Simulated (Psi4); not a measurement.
# SiF2 (SMILES F[Si]F) at BLYP/def2-TZVP

Aim: the vertical ionisation energy of SiF2 at BLYP/def2-TZVP, from 2 runs. 

The calculation is run with Psi4 1.11.

1 further run of the same task is left out (set aside as unsound or not needed).

**Experimental background.**

The species is the free difluorosilylene molecule, with a singlet ground state, X ¹A₁. All values are taken from reference works.

Geometry offers the most direct comparison. Microwave spectroscopy gives an equilibrium Si–F distance of 1.590 Å and an equilibrium F–Si–F angle of 100.8° [5], which correspond to the minimum of a calculated potential surface. The effective r₀ angle is 101.0° [4]. The rotational constants A₀ = 1.021, B₀ = 0.294 and C₀ = 0.228 cm⁻¹ [4] belong to the ground vibrational level, so constants computed from a static geometry differ from them by vibrational averaging.

For the gas, the symmetric stretch is given as 853 cm⁻¹ and the bend as 344 cm⁻¹ [3]. A second compilation puts the bend at 345 cm⁻¹, listed with matrix data but possibly from gas-phase work, and the symmetric and antisymmetric stretches of the matrix-isolated molecule at 851.5 and 864.6 cm⁻¹ [2]. These are observed fundamentals. Harmonic frequencies should lie above them, by roughly 10 cm⁻¹ for the stretches and less for the bend. The matrix values also contain a shift due to the host, which a calculation on the free molecule leaves out.

The electric dipole moment of the singlet is 1.23 ± 0.02 D [1].

Two excited states have r₀ structures from electronic spectroscopy. The triplet ³B₁ has a bond length of 1.586 Å and an angle of 113.1°, and the singlet ¹B₁ has 1.601 Å and 115.9° [3]. The origin T₀₀ of the triplet lies 26319.478 cm⁻¹ above the ground state [3]. It connects the lowest vibrational levels of the two states, so its counterpart is the adiabatic energy difference corrected for the change in zero-point energy, not the vertical excitation energy. The singlet A ¹B₁ is excited from the ground state at 225 nm in laser-induced fluorescence on fluorine-containing plasmas [6]. That wavelength marks a vibronic transition and is likewise no measure of the vertical energy.

The enthalpy of formation is much less settled. The values for the gas are −638 ± 6 kJ/mol at 298 K [9], −619 ± 17 kJ/mol from tensimetric work [7], −587.85 kJ/mol [8] and −582 kJ/mol from transpiration measurements [7]. The first two agree within their uncertainties. The last two are older values and carry less weight. With 56 kJ/mol between the extremes, the set can expose a gross error in a computed enthalpy but cannot rank good methods.

The first ionisation energy of 11.29 ± 0.1 eV, from retarding-potential-difference electron impact [10], is an old threshold. Later values are lower, near 10.8 eV, and it is a poor target for calculation.

Sources

[1] a printed reference work, on gas-phase electric dipole moments of inorganic molecules
[2] a printed reference work, on vibrational frequencies of triatomic metal halides
[3] a printed reference work, on spectroscopy of triatomic heavy carbene analogs
[4] a printed reference work, on rotational constants and geometry of small molecules
[5] a printed reference work, on gas-phase molecular structures of inorganic molecules
[6] a printed reference work, on laser-induced fluorescence detection of plasma species
[7] a printed reference work, on structures and heats of formation of silylenes
[8] a printed reference work, on thermochemical and exergy tables of inorganic chemicals
[9] a printed reference work, on enthalpies of formation of free radicals
[10] a printed reference work, on ionization and appearance potentials of silicon compounds

This is context; the session makes no direct comparison.

## (1) Starting point

The species is SiF2 (3 atoms), meant as a singlet with charge 0. As SMILES, `F[Si]F`. The shape is that of a PBE0-D4/def2-TZVP optimisation.

Bond lengths: F1–Si2 1.602 Å, Si2–F3 1.602 Å. Angles: F1–Si2–F3 100.6°.

## (2) Energy and gradient at BLYP/def2-TZVP

job.py reads:

```python
import psi4

psi4.set_memory(1600000000)
psi4.set_num_threads(1)
psi4.core.set_output_file('output.dat', False)

mol = psi4.geometry("""
0 1
F      0.166300     1.246800     0.229400
Si    -0.594900    -0.046400    -0.330100
F      0.428600    -1.200400     0.100700
symmetry c1
no_reorient
no_com
""")

options = {'reference': 'rks', 'puream': True, 'e_convergence': 1e-09, 'd_convergence': 1e-08, 'scf_type': 'pk', 'dft_radial_points': 99, 'dft_spherical_points': 590}
psi4.set_options(options)

e_tot, wfn = psi4.gradient('blyp/def2-TZVP', return_wfn=True)
psi4.oeprop(wfn, 'MULLIKEN_CHARGES', 'QUADRUPOLE', 'MAYER_INDICES')
print('gradient / Eh bohr^-1')
print(e_tot.np.round(6))
print(f'energy = {wfn.energy():.10f} Eh')
for k, v in sorted(psi4.core.scalar_variables().items()):
    print(f'{k:45s} {v:18.10f}')
```

The run is started by

```
python job.py
```

output.dat:

```text
[...]
  Running in c1 symmetry.
[...]
  Nuclear repulsion =  100.658413605206448
[...]
  Multiplicity = 1
[...]
  Nalpha       = 16
  Nbeta        = 16
[...]
    Number of basis functions: 99
[...]
   @RKS iter   1:  -489.23524333957101   -3.20065e-01   7.07259e-03 DIIS/ADIIS
[...]
   @RKS iter  10:  -489.37204771165437   -2.76259e-11   1.97778e-09 DIIS
[...]
    Orbital Energies [Eh]
    ---------------------
    Doubly Occupied:
       1A    -65.534953     2A    -24.292276     3A    -24.292272
       4A     -5.112269     5A     -3.533885     6A     -3.530347
       7A     -3.526399     8A     -1.104306     9A     -1.083441
      10A     -0.501082    11A     -0.438459    12A     -0.409535
      13A     -0.408898    14A     -0.381253    15A     -0.362836
      16A     -0.256443
[...]
  @RKS Final Energy:  -489.37204771165437
   => Energetics <=
    Nuclear Repulsion Energy =            100.6584136052064480
    One-Electron Energy =                -880.5500242512107434
    Two-Electron Energy =                 332.4035614659932776
    DFT Exchange-Correlation Energy =     -41.8839985316433427
    Empirical Dispersion Energy =           0.0000000000000000
    VV10 Nonlocal Energy =                  0.0000000000000000
    Total Energy =                       -489.3720477116543748
[...]
  -Total Gradient:
     Atom            X                  Y                   Z
    ------   -----------------  -----------------  -----------------
       1       -0.006955982137    -0.014672664371    -0.005430123817
       2        0.017064180137     0.001334516241     0.009469023552
       3       -0.009956933942     0.013349925385    -0.003954968165
[...]
 Multipole Moments:
 ------------------------------------------------------------------------------------
     Multipole            Electronic (a.u.)      Nuclear  (a.u.)        Total (a.u.)
 ------------------------------------------------------------------------------------
 L = 1.  Multiply by 2.5417464519 to convert [e a0] to [Debye]
 Dipole X            :          5.2519529           -5.6209904           -0.3690375
 Dipole Y            :          0.4096448           -0.4384165           -0.0287716
 Dipole Z            :          2.9142216           -3.1189930           -0.2047714
 Magnitude           :                                                    0.4230222
 L = 2.  Multiply by 1.3450342976 to convert [e a0^2] to [Debye ang]
 Quadrupole XX       :        -41.1664423           24.4863165          -16.6801258
 Quadrupole XY       :          8.7267592           -8.4916006            0.2351585
[...]
  Mulliken Charges: (a.u.)
   Center  Symbol    Alpha    Beta     Spin     Total
       1     F     4.62202  4.62202  0.00000 -0.24405
       2    SI     6.75595  6.75595  0.00000  0.48811
       3     F     4.62203  4.62203  0.00000 -0.24406
   Total alpha = 16.00000, Total beta = 16.00000, Total charge = -0.00000
  Mayer Bond Indices:
[...]
```

On the terminal:

```text
gradient / Eh bohr^-1
[[-0.006956 -0.014673 -0.00543 ]
 [ 0.017064  0.001335  0.009469]
 [-0.009957  0.01335  -0.003955]]
energy = -489.3720477117 Eh
CURRENT ENERGY                                   -489.3720477117
CURRENT REFERENCE ENERGY                         -489.3720477117
DD SOLVATION ENERGY                                 0.0000000000
DFT FUNCTIONAL TOTAL ENERGY                      -489.3720477117
DFT TOTAL ENERGY                                 -489.3720477117
DFT VV10 ENERGY                                     0.0000000000
DFT XC ENERGY                                     -41.8839985316
GRID ELECTRONS ALPHA                               15.9999994349
GRID ELECTRONS BETA                                15.9999994349
GRID ELECTRONS TOTAL                               31.9999988697
NUCLEAR REPULSION ENERGY                          100.6584136052
ONE-ELECTRON ENERGY                              -880.5500242512
PCM POLARIZATION ENERGY                             0.0000000000
PE ENERGY                                           0.0000000000
SCF ITERATION ENERGY                             -489.3720477117
SCF ITERATIONS                                     10.0000000000
SCF TOTAL ENERGY                                 -489.3720477117
TWO-ELECTRON ENERGY                               332.4035614660
XC GRID RADIAL POINTS                              99.0000000000
XC GRID SPHERICAL POINTS                          590.0000000000
XC GRID TOTAL POINTS                           169136.0000000000
```

Wall time 15 s (1 thread of Intel Xeon Platinum 8223CL at 3.00GHz (Skylake/Cascade Lake), shared host); peak memory 0.78 GiB.

## (3) The doublet cation

f2si.inp reads:

```
memory 1600 mb

molecule geom {
  1 2
  F      0.166300     1.246800     0.229400
  Si    -0.594900    -0.046400    -0.330100
  F      0.428600    -1.200400     0.100700
  symmetry c1
}

set {
  reference uks
  puream true
  e_convergence 1e-09
  d_convergence 1e-08
  scf_type pk
  dft_radial_points 99
  dft_spherical_points 590
  maxiter 200
}

energy_value, wavefunction = gradient("blyp/def2-TZVP", return_wfn=True)
oeprop(wavefunction, "WIBERG_LOWDIN_INDICES", "MULLIKEN_CHARGES", "MAYER_INDICES", title="BLYP")
```

The run is started by

```
psi4 -i f2si.inp -o f2si.out -n 1
```

f2si.out, shortened:

```text
[...]
  Running in c1 symmetry.
[...]
  Nuclear repulsion =  100.658413605206476
[...]
  Multiplicity = 2
[...]
  Nalpha       = 16
  Nbeta        = 15
[...]
    Number of basis functions: 99
[...]
   @UKS iter   1:  -488.85543988826936    5.97389e-02   6.28086e-03 ADIIS/DIIS
[...]
   @UKS iter  12:  -488.97499516772206   -1.30740e-12   5.88676e-09 DIIS
[...]
   @S^2 Observed:                7.515936873E-01
[...]
  @UKS Final Energy:  -488.97499516772206
   => Energetics <=
    Nuclear Repulsion Energy =            100.6584136052064764
    One-Electron Energy =                -870.5027759627885189
    Two-Electron Energy =                 322.4243009383803269
    DFT Exchange-Correlation Energy =     -41.5549337485204191
    Empirical Dispersion Energy =           0.0000000000000000
    VV10 Nonlocal Energy =                  0.0000000000000000
    Total Energy =                       -488.9749951677220565
[...]
 Multipole Moments:
 ------------------------------------------------------------------------------------
     Multipole            Electronic (a.u.)      Nuclear  (a.u.)        Total (a.u.)
 ------------------------------------------------------------------------------------
 L = 1.  Multiply by 2.5417464519 to convert [e a0] to [Debye]
 Dipole X            :         -0.8049798           -0.8292942           -1.6342740
 Dipole Y            :         -0.0551566           -0.0568279           -0.1119845
 Dipole Z            :          0.0000000           -0.0000000            0.0000000
 Magnitude           :                                                    1.6381062
[...]
  -Total Gradient:
     Atom            X                  Y                   Z
    ------   -----------------  -----------------  -----------------
       1        0.027753405172     0.005732139239     0.000000000000
       2       -0.055861280115    -0.003824683391    -0.000000000000
       3        0.028278853659    -0.001895760126    -0.000000000000
[...]
  Mulliken Charges: (a.u.)
   Center  Symbol    Alpha    Beta     Spin     Total
       1     F     4.59493  4.47663  0.11829 -0.07156
       2    SI     6.81014  6.04673  0.76341  1.14313
       3     F     4.59493  4.47663  0.11830 -0.07156
   Total alpha = 16.00000, Total beta = 15.00000, Total charge =  1.00000
  Mayer Bond Indices:
  Total Bond Index:
  Irrep: 1 Size: 3 x 3
[...]
```

It took 19 s on 1 thread of Intel Xeon Platinum 8223CL at 3.00GHz (Skylake/Cascade Lake), shared host; peak memory 0.79 GiB.

## (4) Summary of results

At BLYP/def2-TZVP:

| quantity | value |
| --- | --- |
| singlet SiF2: total energy | -489.37205 Eh |
| singlet SiF2: dipole moment | 1.08 D |
| singlet SiF2: HOMO energy | -6.98 eV |
| singlet SiF2: LUMO energy | -2.83 eV |
| singlet SiF2: HOMO–LUMO gap | 4.14 eV |
| singlet SiF2: largest force on an atom | 1.006 eV/Å |
| doublet cation: total energy | -488.97500 Eh |
| doublet cation: HOMO energy (highest over α and β) | -16.18 eV |
| doublet cation: LUMO energy (lowest over α and β) | -14.59 eV |
| doublet cation: ⟨S²⟩ | 0.752 |
| doublet cation: largest force on an atom | 2.879 eV/Å |
| vertical ionisation energy (to the doublet cation) | 10.804 eV |

Removing an electron at fixed nuclei costs 10.80 eV (249 kcal/mol). The largest force (singlet SiF2) is 1.01 eV/Å: the shape isn't a stationary point for this species at this level. −ε(HOMO) before ionisation, 6.98 eV, is 3.83 eV below this ionisation energy. Mulliken charges (singlet SiF2) run from -0.24 on F3 to +0.49 on Si2. Mulliken charges (doublet cation) run from -0.07 on F1 to +1.14 on Si2; they depend strongly on the basis.
